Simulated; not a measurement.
# CuI (F-43m): optical spectrum

All numbers are computed with an electronic-structure code, driven from Python. Level of theory: DFT LDA, plane waves, PAW.

### Step 1. Starting point

It takes space group F-43m (No. 216, cubic). The conventional cell has a = 6.063 Å, b = 6.063 Å, c = 6.063 Å, α = 90.00°, β = 90.00°, γ = 90.00°. Around Cu (site symmetry -43m) lie 4 I at 2.63 Å. I (site symmetry -43m) has 4 Cu at 2.63 Å as nearest neighbours.

The script reads POSCAR:

```text
CuI
1.0
   0.00000000    3.03150000    3.03150000
   3.03150000    0.00000000    3.03150000
   3.03150000    3.03150000    0.00000000
Cu I
1 1
Direct
   0.25000000    0.25000000    0.25000000
   0.00000000    0.00000000    0.00000000
```

### Step 2. Script

Contents of run_optics.py:

```python
'''Dielectric function of CuI against photon energy.'''

import dft as az
from ase.io import read
import numpy as np

atoms = read('POSCAR', format='vasp')
crystal = az.Crystal.from_ase(atoms)

calculation = (
    crystal.calculation()
    .functional('lda')
    .basis(630)  # cutoff of the orbital basis
    .kpoints(mesh=(7, 7, 7))
    .occupations('Fixed')  # no smearing
    .scf(tolerance=1e-09)
    .optics(energy_step=0.1, nscf_kmesh=(8, 8, 8))
)
res = calculation.run(threads=1)
spectra = res.optics()
energy, filling = np.asarray(spectra.photon_energy_ev), spectra.band_filling
gapped = filling.kind == 'insulating'
eps1 = np.asarray(filling.eps1 if gapped else filling.eps1_interband)[:3].mean(axis=0)
eps2 = np.asarray(filling.eps2 if gapped else filling.eps2_interband)[:3].mean(axis=0)
print('filling:', filling.kind, '- valid up to', round(spectra.valid_up_to_ev, 2), 'eV,', spectra.n_bands, 'bands')
top = min(12, spectra.valid_up_to_ev)
# mean of xx, yy and zz; between bands only where the bands are partly filled
index = np.sqrt(eps1 + 1j * eps2)
reflect = np.abs((index - 1) / (index + 1)) ** 2
alpha = 2 * energy * index.imag / 1973.27 * 1e8
print('E (eV)     n       k       R     alpha (1e5/cm)')
for e in np.arange(0.5, top + 0.01, 0.5):
    i = int(np.argmin(np.abs(energy - e)))
    print(f'{e:5.1f} {index[i].real:7.3f} {index[i].imag:7.3f} {reflect[i]:7.3f} {alpha[i] / 1e5:10.3f}')
if gapped:
    print('eps_inf, bands beyond those summed included:', np.round(filling.eps_inf[:3], 3))
print('f-sum electrons:', np.round(filling.get('f_sum_n_eff'), 3))
```

### Step 3. The run

Command:

```
$ python run_optics.py
```

**Question.** How long does this script take on 1 thread of Arm Neoverse V1, shared host, and how much memory does it need?

About 35 s, with a peak of 0.73 GiB.
